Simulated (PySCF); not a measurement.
# BrF (bromine fluoride): CCSD(T)/cc-pVTZ

Aim: the energy change on altering one bond length of BrF (bromine fluoride) at CCSD(T)/cc-pVTZ, from 2 runs. The job is set up through a Python script.

The results are computed with PySCF 2.14.0.

4 further runs of the same task are left out: 4 set aside as unsound or not needed.

**Experimental background.**

All values here are compiled ones for gaseous BrF, better suited to checking a calculation broadly than to fine tests.

The bond length is given as 1.76 Å, mainly from molecular spectroscopy [4], and as 1.7556 Å [5]. The second is an older value, slightly below the usual equilibrium length of 1.76 Å, so its last two digits should carry little weight.

The bond dissociation energy is 59.4 kcal/mol at 298 K [9]. The same figure recurs elsewhere [10][11] and counts once; it is old, and some later compilations give more. A static calculation without spin-orbit coupling should come out roughly 4 kcal/mol higher, mostly because of the splitting in atomic bromine. Zero-point energy, about 1 kcal/mol, is nearly cancelled by the thermal correction to 298 K.

The formation enthalpy is −58.6 kJ/mol at 298.15 K [1], −12.1 ± 0.4 kcal/mol (about −51 kJ/mol) at 0 K [3], and −93.8 kJ/mol in another compilation [2]. The first two agree once the heat content of the elements, chiefly condensed bromine, is allowed for. Combined with the enthalpies of the gaseous atoms, −58.6 kJ/mol also reproduces the dissociation energy above, whereas −93.8 kJ/mol would require a bond stronger by some 35 kJ/mol and is doubtful.

The dipole moment is listed as 1.42 D [6] and 1.29 D [7]. The lower figure is an old microwave value, and later measurements support the higher.

The ⁷⁹Br quadrupole coupling is 1089.0 MHz in magnitude [8], an old value that tests the size of the computed field gradient but not its sign.

Sources

[1] a printed reference work, on standard electrode potentials and thermochemical data tables
[2] a printed reference work, on standard thermodynamic properties of inorganic substances
[3] a printed reference work, on enthalpies of formation of small gas molecules
[4] a printed reference work, on bond energies and bond lengths of simple molecules
[5] a printed reference work, on bond force constants and lengths of diatomic molecules
[6] a printed reference work, on molecular shape, bond polarity and dipole moments
[7] a printed reference work, on preparation and properties of halogen fluorides
[8] a printed reference work, on nuclear quadrupole coupling in diatomic halides
[9] a printed reference work, on bond dissociation energies of gaseous molecules
[10] a printed reference work, on lone pairs, electronegativity and diatomic bond energies
[11] a printed reference work, on thermodynamic properties of gaseous interhalogen compounds

The runs below aren't set against these values.

### 1 The molecule

BrF: 2 atoms, total charge 0, spin state singlet. SMILES: `FBr`. The shape is that of a PBE0-D4/def2-TZVP optimisation.

Bond lengths: F1–Br2 1.754 Å.

### 2 A single-point energy at CCSD(T)/cc-pVTZ

Contents of run.py:

```python
from pyscf import gto, scf, cc

mol = gto.Mole()
mol.atom = '''
F      0.000000     0.000000     0.043861
Br     0.000000     0.000000     3.357533
'''
mol.verbose = 3
mol.charge = 0
mol.max_memory = 1860
mol.basis = 'cc-pvtz'
mol.unit = 'bohr'
mol.build()

myscf = scf.RHF(mol)
myscf.conv_tol = 1e-10
myscf.kernel()
if not myscf.converged:
    myscf = myscf.newton().run(myscf.mo_coeff, myscf.mo_occ)

mycc = cc.CCSD(myscf, frozen=10)
mycc.kernel()
e_t = mycc.ccsd_t()
e_tot = mycc.e_tot + e_t
print(f'total energy: {e_tot:.8f} hartree')
```

Launch:

```
OMP_NUM_THREADS=1 python run.py
```

Output:

```text
converged SCF energy = -2671.865456951
E(CCSD) = -2672.35537319108  E_corr = -0.4899162400767905
CCSD(T) correction = -0.0169045547540543
total energy: -2672.37227775 hartree
```

Wall time 11 s (1 thread of Arm Neoverse V2, shared host); peak memory 0.25 GiB.

### 3 The distorted shape

Contents of run.py:

```python
from pyscf import gto, scf, cc

system = gto.Mole()
system.atom = [
    ('F', (-0.000000, -0.000000, -0.853570)),
    ('Br', (0.000000, 0.000000, 1.776730)),
]
system.max_memory = 1860
system.verbose = 4
system.spin = 0
system.charge = 0
system.basis = 'cc-pvtz'
system.build()

myscf = scf.RHF(system)
myscf.conv_tol = 1e-10
myscf.kernel()
if not myscf.converged:
    myscf = myscf.newton().run(myscf.mo_coeff, myscf.mo_occ)

mycc = cc.CCSD(myscf, frozen=10)
mycc.kernel()
e_t = mycc.ccsd_t()
e_final = mycc.e_tot + e_t
print('E = %.10f Eh' % e_final)
```

Launch:

```
OMP_NUM_THREADS=1 python run.py
```

Output:

```text
PySCF version 2.14.0

[INPUT] num. atoms = 2
[INPUT] num. electrons = 44
[INPUT] charge = 0
[INPUT] spin (= nelec alpha-beta = 2S) = 0
[INPUT] symmetry False subgroup None
[INPUT] Mole.unit = angstrom
[INPUT] Symbol           X                Y                Z      unit          X                Y                Z       unit  Magmom
[INPUT]  1 F      0.000000000000   0.000000000000  -0.853570000000 AA    0.000000000000   0.000000000000  -1.613013528145 Bohr   0.0
[INPUT]  2 Br     0.000000000000   0.000000000000   1.776730000000 AA    0.000000000000   0.000000000000   3.357533097298 Bohr   0.0

nuclear repulsion = 63.3733115765502
number of shells = 19
number of NR pGTOs = 153
number of NR cGTOs = 73
basis = cc-pvtz
ecp = {}

******** <class 'pyscf.scf.hf.RHF'> ********
method = RHF
initial guess = minao
damping factor = 0
level_shift factor = 0
DIIS = <class 'pyscf.scf.diis.CDIIS'>
diis_start_cycle = 1
diis_space = 8
diis_damp = 0
SCF conv_tol = 1e-10
SCF conv_tol_grad = None
SCF max_cycles = 50
direct_scf = True
direct_scf_tol = 1e-13
Set gradient conv threshold to 1e-05
Initial guess from minao.
init E= -2670.29390647136
  HOMO = -0.385138173892864  LUMO = -0.360307326693629  gap/eV = 0.67568
cycle= 1 E= -2671.58369864649  delta_E= -1.29  |g|=  0.7  |ddm|= 1.11
  HOMO = -0.284407616942399  LUMO = -0.173775124368914  gap/eV = 3.01046
cycle= 2 E= -2671.40972264685  delta_E= 0.174  |g|= 1.29  |ddm|= 1.06
  HOMO = -0.468562498031318  LUMO = -0.198654405527432  gap/eV = 7.34457
cycle= 3 E= -2671.71723136598  delta_E= -0.308  |g|= 0.0836  |ddm|= 0.609
  HOMO = -0.485455529796621  LUMO = -0.153454966070107  gap/eV = 9.03420
cycle= 4 E= -2671.71935963616  delta_E= -0.00213  |g|= 0.0591  |ddm|= 0.0745
  HOMO = -0.487747656518115  LUMO = -0.153267367922535  gap/eV = 9.10167
cycle= 5 E= -2671.720019855  delta_E= -0.00066  |g|= 0.0257  |ddm|= 0.0304
  HOMO = -0.486727792587192  LUMO = -0.153052658467207  gap/eV = 9.07976
cycle= 6 E= -2671.72018424536  delta_E= -0.000164  |g|= 0.00892  |ddm|= 0.0205
  HOMO = -0.487659143548532  LUMO = -0.152937715902933  gap/eV = 9.10823
cycle= 7 E= -2671.72020931775  delta_E= -2.51e-05  |g|= 0.00239  |ddm|= 0.0107
  HOMO = -0.487894040471677  LUMO = -0.152785353455627  gap/eV = 9.11877
cycle= 8 E= -2671.72021068632  delta_E= -1.37e-06  |g|= 0.000287  |ddm|= 0.00243
  HOMO = -0.487902416682585  LUMO = -0.152777184027606  gap/eV = 9.11922
cycle= 9 E= -2671.72021070076  delta_E= -1.44e-08  |g|= 2.3e-05  |ddm|= 0.00022
  HOMO = -0.487903069837314  LUMO = -0.152781126130474  gap/eV = 9.11913
cycle= 10 E= -2671.72021070094  delta_E= -1.76e-10  |g|= 5.93e-06  |ddm|= 2.34e-05
  HOMO = -0.487902018796238  LUMO = -0.15278057517744  gap/eV = 9.11912
cycle= 11 E= -2671.72021070095  delta_E= -1.09e-11  |g|= 3.65e-07  |ddm|= 6.04e-06
  HOMO = -0.487902031562566  LUMO = -0.152780627896957  gap/eV = 9.11912
Extra cycle  E= -2671.72021070094  delta_E= 1.82e-12  |g|= 1.29e-07  |ddm|= 3.02e-07
converged SCF energy = -2671.72021070094

******** <class 'pyscf.cc.ccsd.CCSD'> ********
CC2 = 0
CCSD nocc = 12, nmo = 63
frozen orbitals 10
max_cycle = 50
direct = 0
conv_tol = 1e-07
conv_tol_normt = 1e-05
diis_space = 6
diis_start_cycle = 0
diis_start_energy_diff = 1e+09
Init t2, MP2 energy = -2672.24693673778  E_corr(MP2) -0.526726036830363
Init E_corr(CCSD) = -0.52672603683036
cycle = 1  E_corr(CCSD) = -0.499096396459546  dE = 0.0276296404  norm(t1,t2) = 0.15254
cycle = 2  E_corr(CCSD) = -0.542050733195563  dE = -0.0429543367  norm(t1,t2) = 0.150053
cycle = 3  E_corr(CCSD) = -0.532011060439509  dE = 0.0100396728  norm(t1,t2) = 0.139271
cycle = 4  E_corr(CCSD) = -0.536817745175188  dE = -0.00480668474  norm(t1,t2) = 0.0269122
cycle = 5  E_corr(CCSD) = -0.539999092321841  dE = -0.00318134715  norm(t1,t2) = 0.00972785
cycle = 6  E_corr(CCSD) = -0.539246298655572  dE = 0.000752793666  norm(t1,t2) = 0.00225372
cycle = 7  E_corr(CCSD) = -0.539177777535267  dE = 6.85211203e-05  norm(t1,t2) = 0.00123596
cycle = 8  E_corr(CCSD) = -0.539290681703397  dE = -0.000112904168  norm(t1,t2) = 0.000479208
cycle = 9  E_corr(CCSD) = -0.539284876896873  dE = 5.80480652e-06  norm(t1,t2) = 0.000244462
cycle = 10  E_corr(CCSD) = -0.53928264601265  dE = 2.23088422e-06  norm(t1,t2) = 0.000176467
cycle = 11  E_corr(CCSD) = -0.539278672373483  dE = 3.97363917e-06  norm(t1,t2) = 8.07615e-05
cycle = 12  E_corr(CCSD) = -0.539283221232267  dE = -4.54885878e-06  norm(t1,t2) = 4.9645e-05
cycle = 13  E_corr(CCSD) = -0.539278903952364  dE = 4.3172799e-06  norm(t1,t2) = 1.27502e-05
cycle = 14  E_corr(CCSD) = -0.539279681817286  dE = -7.77864922e-07  norm(t1,t2) = 4.30557e-06
cycle = 15  E_corr(CCSD) = -0.53927942693807  dE = 2.54879217e-07  norm(t1,t2) = 1.83462e-06
cycle = 16  E_corr(CCSD) = -0.539279372187888  dE = 5.47501812e-08  norm(t1,t2) = 5.78806e-07
CCSD converged
E(CCSD) = -2672.259490073133  E_corr = -0.5392793721878884
CCSD(T) correction = -0.039032082781223
E = -2672.2985221559 Eh
```

Wall time 14 s (1 thread of Arm Neoverse V2, shared host); peak memory 0.25 GiB.

### 4 Results

Level: CCSD(T)/cc-pVTZ, 10 core orbitals frozen.

| quantity | value |
| --- | --- |
| first shape: total energy | -2672.37228 Eh |
| first shape: dipole moment (Hartree–Fock density) | 1.72 D |
| first shape: HOMO energy (Hartree–Fock orbitals) | -12.28 eV |
| first shape: LUMO energy (Hartree–Fock orbitals) | 0.94 eV |
| first shape: HOMO–LUMO gap (Hartree–Fock orbitals) | 13.22 eV |
| first shape: correlation energy (10 core orbitals frozen) | -506.8 mEh |
| first shape: (T) correction | -16.90 mEh |
| first shape: T1 diagnostic | 0.010 |
| distorted shape: total energy | -2672.29852 Eh |
| distorted shape: dipole moment (Hartree–Fock density) | 4.22 D |
| distorted shape: HOMO energy (Hartree–Fock orbitals) | -13.28 eV |
| distorted shape: LUMO energy (Hartree–Fock orbitals) | -4.16 eV |
| distorted shape: HOMO–LUMO gap (Hartree–Fock orbitals) | 9.12 eV |
| distorted shape: correlation energy (10 core orbitals frozen) | -578.3 mEh |
| distorted shape: (T) correction | -39.03 mEh |
| distorted shape: T1 diagnostic | 0.033 |
| energy change with the F1–Br2 bond stretched from 1.754 to 2.630 Å | 2.007 eV |

**Reading.** One bond (distorted shape) is far stretched, which a spin-restricted single reference describes badly; perturbation theory on it can break down and give far too much correlation. With the F1–Br2 bond stretched from 1.754 to 2.630 Å the energy rises by 2.01 eV (46 kcal/mol). The first shape isn't relaxed at this level, so the change isn't measured from a minimum. A restricted reference can't describe the breaking bond well at this length. The triples (first shape) make up 3.3 % of the correlation energy. The T1 diagnostic (distorted shape) of 0.033 is above the customary mark for such species, so a single reference may not serve. The triples (distorted shape) make up 6.7 % of the correlation energy.
